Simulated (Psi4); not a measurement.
# One shape, several levels: GeF2 (SMILES [F][Ge][F])

Aim: a comparison of 5 runs (HF/aug-cc-pVTZ-DK, wB97X/6-31G, B2PLYP-D3(BJ)+ATM/pcSseg-1, MP2/cc-pV(T+d)Z, AQCC/6-311G) of GeF2. 

The results are computed with Psi4 1.11.

6 further runs of the same task are left out: 2 that didn't finish, 4 set aside as unsound or not needed.

**What is known from experiment.**

Gas-phase and matrix data for the germanium difluoride molecule, GeF₂

All values here are compiled in reference works and describe the single GeF₂ molecule, not the solid difluoride. The structure is the best established part. Microwave spectroscopy of the gas gives an equilibrium Ge–F bond length of 1.7321 Å [3] and an equilibrium F–Ge–F angle of 97.17° [3] or 97.15° [4]. Being equilibrium parameters, they can be set directly beside a computed energy minimum. The electric dipole moment of the gas-phase molecule is 2.61 D [2].

The electronic origin T₀₀ of the lowest-lying ³B₁ state, measured from the ¹A₁ ground state by electronic spectroscopy of the gas, is 30582.7 cm⁻¹ [5]. It connects the vibrational ground levels of the two states and is neither a vertical excitation energy nor a difference between potential minima.

For the molecule held in a matrix, two sets of stretching wavenumbers are compiled. One places the symmetric stretch ν₁ at 692 cm⁻¹ and the antisymmetric stretch ν₃ at 663 cm⁻¹ [6]; the other has 685 and 655 cm⁻¹ [7]. The sets differ by 7 to 8 cm⁻¹, but in both the symmetric stretch is the higher of the two. The bend ν₂ is given as 263 cm⁻¹ [7], a value that may come from gas-phase work rather than from a matrix. Anharmonicity lowers the observed stretching fundamentals by roughly 1% relative to computed harmonic wavenumbers.

The enthalpy of formation of the gas from the elements at 298 K is −574 ± 20 kJ/mol [1]. An uncertainty of that size, about 0.2 eV per molecule, allows only a coarse check on computed energies.

Sources

[1] a printed reference work, on enthalpies of formation of free radicals
[2] a printed reference work, on electric dipole moments of small molecules
[3] a printed reference work, on gas-phase molecular structures, bond lengths and angles
[4] a printed reference work, on gas-phase structures of small inorganic molecules
[5] a printed reference work, on spectroscopy of triatomic heavy carbene analogs
[6] a printed reference work, on vibrational frequencies of triatomic metal halide molecules
[7] a printed reference work, on vibrational frequencies of triatomic metal halides

This is context; the session makes no direct comparison.

## 1. The structure to begin with

The species is GeF2 (3 atoms), meant as a singlet with charge 0. SMILES: `[F][Ge][F]`. Geometry: a GFN2-xTB relaxation, a rough one for these elements and not checked as a minimum.

Bond lengths: Ge1–F2 1.800 Å, Ge1–F3 1.798 Å. Angles: F2–Ge1–F3 94.7°.

## 2. The charge distribution at HF/aug-cc-pVTZ-DK (DKH2, density fitting) (run 1)

input.in

```
memory 1600 mb

molecule {
  Ge     0.004500    -0.007920    -0.812340
  F      1.320810    -0.018750     0.415140
  F     -1.325320     0.026670     0.397200
  symmetry c1
}

set {
  basis aug-cc-pVTZ-DK
  scf_type df
  s_orthogonalization partialcholesky
  d_convergence 1e-07
  scf_initial_accelerator ediis
  maxiter 100
  relativistic dkh
  dkh_order 2
}

e_tot, wfn = energy("hf", return_wfn=True)
oeprop(wfn, "MAYER_INDICES", "MBIS_CHARGES", "ESP_AT_NUCLEI", "MULLIKEN_CHARGES", "NO_OCCUPATIONS", title="HF")
```

Run with:

```console
psi4 -n 1 input.in input.out
```

input.out:

```text
[...]
  Running in c1 symmetry.
[...]
  Nuclear repulsion =  185.635829571028950
[...]
  Multiplicity = 1
[...]
  Nalpha       = 25
  Nbeta        = 25
[...]
    Number of basis functions: 151
[...]
   @DF-RHF iter   1: -2295.50179188628590   -4.35762e+00   1.22824e-02 DIIS/EDIIS
[...]
   @DF-RHF iter   9: -2296.24260861728362   -2.51430e-09   8.05996e-08 DIIS
[...]
    Orbital Energies [Eh]
    ---------------------
    Doubly Occupied:
       1A   -410.859099     2A    -53.496126     3A    -46.592827
       4A    -46.591733     5A    -46.591052     6A    -26.288967
       7A    -26.288452     8A     -7.475623     9A     -5.285196
      10A     -5.280768    11A     -5.278184    12A     -1.685367
      13A     -1.683769    14A     -1.677280    15A     -1.673547
      16A     -1.668670    17A     -1.543618    18A     -1.519293
      19A     -0.749635    20A     -0.647757    21A     -0.638406
      22A     -0.627888    23A     -0.607130    24A     -0.597144
      25A     -0.451609
[...]
  @DF-RHF Final Energy: -2296.24260861728362
   => Energetics <=
    Nuclear Repulsion Energy =            185.6358295710289497
    One-Electron Energy =               -3572.1586175874749642
    Two-Electron Energy =                1090.2801793991623072
    Total Energy =                      -2296.2426086172836222
[...]
 Multipole Moments:
 ------------------------------------------------------------------------------------
     Multipole            Electronic (a.u.)      Nuclear  (a.u.)        Total (a.u.)
 ------------------------------------------------------------------------------------
 L = 1.  Multiply by 2.5417464519 to convert [e a0] to [Debye]
 Dipole X            :         -0.0180690            0.0134749           -0.0045941
 Dipole Y            :         -3.7241882            2.3596569           -1.3645312
 Dipole Z            :          0.0000000            0.0000000            0.0000000
 Magnitude           :                                                    1.3645390
[...]
  Mulliken Charges: (a.u.)
   Center  Symbol    Alpha    Beta     Spin     Total
       1    GE    15.32728 15.32728  0.00000  1.34545
       2     F     4.83655  4.83655  0.00000 -0.67309
       3     F     4.83618  4.83618  0.00000 -0.67235
   Total alpha = 25.00000, Total beta = 25.00000, Total charge = -0.00000
[...]
```

Wall time 9 s (1 thread of AMD EPYC 7B13 (Zen 3), shared host); peak memory 0.66 GiB.

Atomic charges (e):

| atom | MBIS | Mulliken |
| --- | --- | --- |
| Ge1 | +1.030 | +1.345 |
| F2 | -0.515 | -0.673 |
| F3 | -0.514 | -0.672 |

## 3. Energy and gradient at wB97X/6-31G (run 2)

job.dat

```
memory 1600 mb

molecule {
  0 1
  Ge
  F 1 1.79986
  F 1 1.797945 2 94.71753
  symmetry c1
  no_reorient
  no_com
}

set globals {
  basis                6-31G
  puream               true
  e_convergence        1e-09
  d_convergence        1e-08
  scf_type             pk
  dft_radial_points    99
  dft_spherical_points 590
}

e_tot, wfn = gradient("wb97x", return_wfn=True)
oeprop(wfn, "MAYER_INDICES", "LOWDIN_CHARGES", "WIBERG_LOWDIN_INDICES")
```

Run with:

```console
psi4 job.dat job.out -n 1
```

job.out:

```text
[...]
  Running in c1 symmetry.
[...]
  Nuclear repulsion =  185.635814247502992
[...]
  Multiplicity = 1
[...]
  Nalpha       = 25
  Nbeta        = 25
[...]
    Number of basis functions: 45
[...]
   @RKS iter   1: -2275.33498479565105   -3.09768e+00   5.60508e-02 ADIIS/DIIS
[...]
   @RKS iter  11: -2276.36864093863915   -2.27374e-12   3.20985e-09 DIIS
[...]
    Orbital Energies [Eh]
    ---------------------
    Doubly Occupied:
       1A   -398.558278     2A    -49.840861     3A    -44.367147
       4A    -44.365645     5A    -44.364631     6A    -24.716149
       7A    -24.715660     8A     -6.362849     9A     -4.541183
      10A     -4.537114    11A     -4.533192    12A     -1.361231
      13A     -1.356020    14A     -1.347804    15A     -1.344638
      16A     -1.341322    17A     -1.262555    18A     -1.233816
      19A     -0.654136    20A     -0.534102    21A     -0.512720
      22A     -0.512426    23A     -0.482974    24A     -0.474279
      25A     -0.413130
[...]
  @RKS Final Energy: -2276.36864093863915
   => Energetics <=
    Nuclear Repulsion Energy =            185.6358142475029922
    One-Electron Energy =               -3543.5794802601394622
    Two-Electron Energy =                1159.4019671460994232
    DFT Exchange-Correlation Energy =     -77.8269420721020708
    Empirical Dispersion Energy =           0.0000000000000000
    VV10 Nonlocal Energy =                  0.0000000000000000
    Total Energy =                      -2276.3686409386396008
[...]
 Multipole Moments:
 ------------------------------------------------------------------------------------
     Multipole            Electronic (a.u.)      Nuclear  (a.u.)        Total (a.u.)
 ------------------------------------------------------------------------------------
 L = 1.  Multiply by 2.5417464519 to convert [e a0] to [Debye]
 Dipole X            :          2.6839852           -1.7348909            0.9490943
 Dipole Y            :          2.4771808           -1.5994740            0.8777068
 Dipole Z            :          0.0000000            0.0000000            0.0000000
 Magnitude           :                                                    1.2927294
[...]
  -Total Gradient:
     Atom            X                  Y                   Z
    ------   -----------------  -----------------  -----------------
       1        0.015814283672     0.015370512126     0.000000000004
       2       -0.001619804699    -0.014636303219    -0.000000000002
       3       -0.013890589857    -0.000476391321    -0.000000000001
[...]
```

Wall time 8.4 s (1 thread of AMD EPYC 7B13 (Zen 3), shared host); peak memory 0.39 GiB.

Runs 3 to 4 aren't shown in full; the table further down has their settings and results.

## 4. A single-point energy at AQCC/6-311G (density fitting) (run 5)

f2ge.json

```json
{
  "schema_name": "qcschema_input",
  "schema_version": 1,
  "molecule": {
    "schema_name": "qcschema_molecule",
    "schema_version": 2,
    "symbols": ["Ge", "F", "F"],
    "geometry": [0.00850377, -0.01496663, -1.53510012, 2.49596916, -0.03543236, 0.7845009, -2.50449183, 0.050399, 0.75059922],
    "molecular_charge": 0,
    "molecular_multiplicity": 1
  },
  "driver": "energy",
  "model": {
    "method": "aqcc",
    "basis": "6-311G"
  },
  "keywords": {
    "scf_type": "df",
    "freeze_core": true
  }
}
```

Run with:

```console
psi4 --qcschema f2ge.json -n 1 --memory 1600MB
```

stdout:

```text
[...]
  Running in cs symmetry.
[...]
  Nuclear repulsion =  185.635829658679228
[...]
  Multiplicity = 1
[...]
  Nalpha       = 25
  Nbeta        = 25
[...]
    Number of basis functions: 65
[...]
   @DF-RHF iter   1: -2273.30112153874461   -4.01001e+00   5.40701e-02 DIIS/ADIIS
[...]
   @DF-RHF iter  12: -2274.28647087980926   -1.81899e-12   2.73577e-09 DIIS
[...]
    Orbital Energies [Eh]
    ---------------------
    Doubly Occupied:
       1Ap  -405.333037     2Ap   -52.235425     1App  -46.323706
       3Ap   -46.322599     4Ap   -46.321907     5Ap   -26.248499
       6Ap   -26.247936     7Ap    -7.280370     2App   -5.255889
       8Ap    -5.252460     9Ap    -5.249647    10Ap    -1.731762
      11Ap    -1.731096     3App   -1.725990     4App   -1.722325
      12Ap    -1.717836    13Ap    -1.539933    14Ap    -1.515790
      15Ap    -0.740533    16Ap    -0.637187    17Ap    -0.631979
       5App   -0.623244     6App   -0.601302    18Ap    -0.590106
      19Ap    -0.449139
[...]
  @DF-RHF Final Energy: -2274.28647087980926
   => Energetics <=
    Nuclear Repulsion Energy =            185.6358296586792278
    One-Electron Energy =               -3543.7852057353966302
    Two-Electron Energy =                1083.8629051969082866
    Total Energy =                      -2274.2864708798092579
[...]
 Multipole Moments:
 ------------------------------------------------------------------------------------
     Multipole            Electronic (a.u.)      Nuclear  (a.u.)        Total (a.u.)
 ------------------------------------------------------------------------------------
 L = 1.  Multiply by 2.5417464519 to convert [e a0] to [Debye]
 Dipole X            :         -0.0199650            0.0134749           -0.0064901
 Dipole Y            :         -3.9501161            2.3596569           -1.5904592
 Dipole Z            :          0.0000000            0.0000000            0.0000000
 Magnitude           :                                                    1.5904724
[...]
      * SCS-MP2 total energy:                -2274.738231347849
[...]
      * MP2 total energy:                    -2274.765884086830
[...]
```

The result, in JSON:

```text
{
 "driver": "energy",
 "model": {
  "method": "aqcc",
  "basis": "6-311G"
 },
 "success": true,
 "return_result": -2274.751019106934,
 "properties": {
  "calcinfo_nbasis": 65,
  "calcinfo_nmo": 65,
  "calcinfo_nalpha": 25,
  "calcinfo_nbeta": 25,
  "calcinfo_natom": 3,
  "nuclear_repulsion_energy": 185.63582965867923,
  "return_energy": -2274.751019106934,
  "scf_one_electron_energy": -3543.7852057353966,
  "scf_two_electron_energy": 1083.8629051969083,
  "scf_dipole_moment": [-0.006490131110325814, -1.5904591538793147, 0.0],
  "scf_total_energy": -2274.2864708798093,
  "scf_iterations": 12,
  "mp2_same_spin_correlation_energy": -0.14254082352131608,
  "mp2_opposite_spin_correlation_energy": -0.33687238349966064,
  "mp2_singles_energy": 0.0,
  "mp2_doubles_energy": -0.47941320702097673,
  "mp2_correlation_energy": -0.47941320702097673,
  "mp2_total_energy": -2274.7658840868303
 }
}
```

It took 4.5 s on 1 thread of AMD EPYC 7B13 (Zen 3), shared host; peak memory 0.23 GiB.

## 5. Overview of the runs

| run | level | task | integrals | energy (Eh) | HOMO energy (eV) | LUMO energy (eV) | HOMO–LUMO gap (eV) | wall time |
| --- | --- | --- | --- | --- | --- | --- | --- | --- |
| 1 | HF/aug-cc-pVTZ-DK (DKH2, density fitting) | properties | df | -2296.242609 | -12.29 | -0.11 | 12.18 | 9 s |
| 2 | wB97X/6-31G | gradient | pk | -2276.368641 | -11.24 | -0.74 | 10.50 | 8.4 s |
| 3 | B2PLYP-D3(BJ)+ATM/pcSseg-1 (density fitting, density fitting for correlation) | energy | disk_df | -2276.071836 | -10.34 | -1.76 | 8.57 | 5.1 s |
| 4 | MP2/cc-pV(T+d)Z (density fitting, density fitting for correlation) | energy | df | -2275.108492 | -12.06 | 0.15 | 12.21 | 5.4 s |
| 5 | AQCC/6-311G (density fitting) | energy | df | -2274.751019 | -12.22 | -0.10 | 12.12 | 4.5 s |

## 6. What came out

| quantity | value |
| --- | --- |
| run 5: total energy | -2274.75102 Eh |
| run 5: HOMO energy (Hartree–Fock orbitals) | -12.22 eV |
| run 5: LUMO energy (Hartree–Fock orbitals) | -0.10 eV |
| run 5: HOMO–LUMO gap (Hartree–Fock orbitals) | 12.12 eV |
| run 5: correlation energy (11 core orbitals frozen) | -464.5 mEh |

In words: Over runs 1, 2, 3 the HOMO–LUMO gap runs from 8.57 eV (B2PLYP-D3(BJ)+ATM/pcSseg-1) to 12.18 eV (HF/aug-cc-pVTZ-DK). The two ends differ in method and basis and Hamiltonian. A double hybrid's value is that of its SCF part. Totals of different functionals can't be ranked against each other. Some runs of one species differ in core potentials or relativity; totals across that change don't compare. All runs together took 32 s, the longest 9 s.
